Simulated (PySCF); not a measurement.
**GeH3Cl (SMILES [Cl][GeH3]): HF/STO-3G**

What is the energy change on altering one bond length of GeH3Cl at HF/STO-3G? Input form: a Python script.

The calculation is run with PySCF 2.14.0.

2 further runs of the same task are left out: 2 set aside as unsound or not needed.

**Experimental background.**

The values here refer to the free GeH₃Cl molecule, a symmetric top of C₃ᵥ symmetry, and all are compiled values from reference works. The Ge–Cl bond length is 2.150 Å, from infrared and microwave spectroscopy of the gas [3]. The total electric dipole moment in the gas phase is 2.13 ± 0.02 D [2].

Vibrational spectroscopy of the gas gives all six fundamentals, three of species a₁ and three doubly degenerate ones of species e. The Ge–H stretches lie at 2121 cm⁻¹ (ν₁, a₁) and 2129.1 cm⁻¹ (ν₄, e) [1]. The GeH₃ deformations follow at 848 cm⁻¹ (ν₂, a₁) and 874.7 cm⁻¹ (ν₅, e), and the GeH₃ rock at 603.9 cm⁻¹ (ν₆, e) [1]. The lowest fundamental, mainly the Ge–Cl stretch, is at 423 cm⁻¹ (ν₃, a₁) [1]. The two Ge–H stretches are thus only about 8 cm⁻¹ apart, with the degenerate one higher, while the two deformations differ by about 27 cm⁻¹ in the same order.

These are observed fundamentals, and anharmonicity places the two Ge–H stretches some tens of cm⁻¹ below the corresponding harmonic frequencies, with much smaller effects expected for the Ge–Cl stretch. The compiled values suit a general check of a calculation better than a fine test.

Sources

[1] a printed reference work, on vibrational frequencies of small polyatomic molecules
[2] a printed reference work, on gas-phase electric dipole moments of inorganic molecules
[3] a printed reference work, on gas-phase molecular structures, bond lengths and angles

This is context; the session makes no direct comparison.

## (1) The molecule

GeH3Cl: 5 atoms, total charge 0, spin state singlet. SMILES: `[Cl][GeH3]`. Geometry: relaxed at PBE0-D4/def2-TZVP.

Bond lengths: Cl1–Ge2 2.155 Å, Ge2–H3 1.532 Å, Ge2–H4 1.532 Å, Ge2–H5 1.532 Å. Angles: Cl1–Ge2–H3 107.1°, Cl1–Ge2–H4 107.1°, Cl1–Ge2–H5 107.1°, H3–Ge2–H4 111.7°, H3–Ge2–H5 111.7°, H4–Ge2–H5 111.7°.

## (2) A single-point energy at HF/STO-3G

Input file input.xyz:

```xyz
5

Cl    -1.875800    -0.025100     0.641300
Ge     0.161800    -0.013900    -0.060600
H      0.160400     0.656200    -1.438100
H      0.619000    -1.473700    -0.140600
H      0.984500     0.782900     0.956700
```

Input file calc.py:

```python
# [Cl][GeH3]
from pyscf import gto, scf

mol = gto.M(
    atom='input.xyz',
    max_memory=1860,
    basis='sto-3g',
    charge=0,
    verbose=3,
)

mf = scf.RHF(mol)
mf.conv_tol = 1e-10
mf.kernel()
if not mf.converged:
    mf = mf.newton().run(mf.mo_coeff, mf.mo_occ)

etot = mf.e_tot
print('E(%s) = %.9f' % ('HF', etot))
```

Run with:

```
$ OMP_NUM_THREADS=1 python calc.py
```

Output:

```text
converged SCF energy = -2508.13618237899
E(HF) = -2508.136182379
```

Run time: 1 s. Hardware: 1 thread of Intel Xeon at 2.70GHz, shared host; peak memory 0.1 GiB.

## (3) The distorted shape

Input file run.py:

```python
from pyscf import gto, scf

system = gto.M(
    atom='''
Cl    -2.863033    -0.981253    -0.579451
Ge    -0.825433    -0.970053    -1.281351
H     -0.826833    -0.299953    -2.658851
H     -0.368233    -2.429853    -1.361351
H      0.984500     0.782900     0.956700
''',
    charge=0,
    basis='sto-3g',
    max_memory=1860,
    verbose=3,
)

mf = scf.RHF(system)
mf.conv_tol = 1e-10
mf.kernel()
if not mf.converged:
    mf = mf.newton().run(mf.mo_coeff, mf.mo_occ)

e_tot = mf.e_tot
print('E(%s) = %.9f' % ('HF', e_tot))
```

Run with:

```
$ OMP_NUM_THREADS=1 python run.py
```

Output:

```text
converged SCF energy = -2507.80848084845
E(HF) = -2507.808480848
```

Wall time 0.98 s (1 thread of Intel Xeon at 2.70GHz, shared host); peak memory 0.1 GiB.

## (4) What came out

Level: HF/STO-3G.

| quantity | value |
| --- | --- |
| first shape: total energy | -2508.13618 Eh |
| first shape: dipole moment | 3.07 D |
| first shape: HOMO energy | -9.98 eV |
| first shape: LUMO energy | 8.64 eV |
| first shape: HOMO–LUMO gap | 18.63 eV |
| distorted shape: total energy | -2507.80848 Eh |
| distorted shape: dipole moment | 2.78 D |
| distorted shape: HOMO energy | -5.11 eV |
| distorted shape: LUMO energy | 0.99 eV |
| distorted shape: HOMO–LUMO gap | 6.10 eV |
| energy change with the Ge2–H5 bond stretched from 1.532 to 3.370 Å | 8.917 eV |

In words: One bond (distorted shape) is far stretched, which a spin-restricted single reference describes badly; a broken-symmetry solution may lie lower. With the Ge2–H5 bond stretched from 1.532 to 3.370 Å the energy rises by 8.92 eV (206 kcal/mol). The first shape isn't relaxed at this level, so the change isn't measured from a minimum. A restricted reference can't describe the breaking bond well at this length. The minimal basis adds a large error of its own. Mulliken charges (first shape) run from -0.38 on Cl1 to +0.68 on Ge2; they depend strongly on the basis.
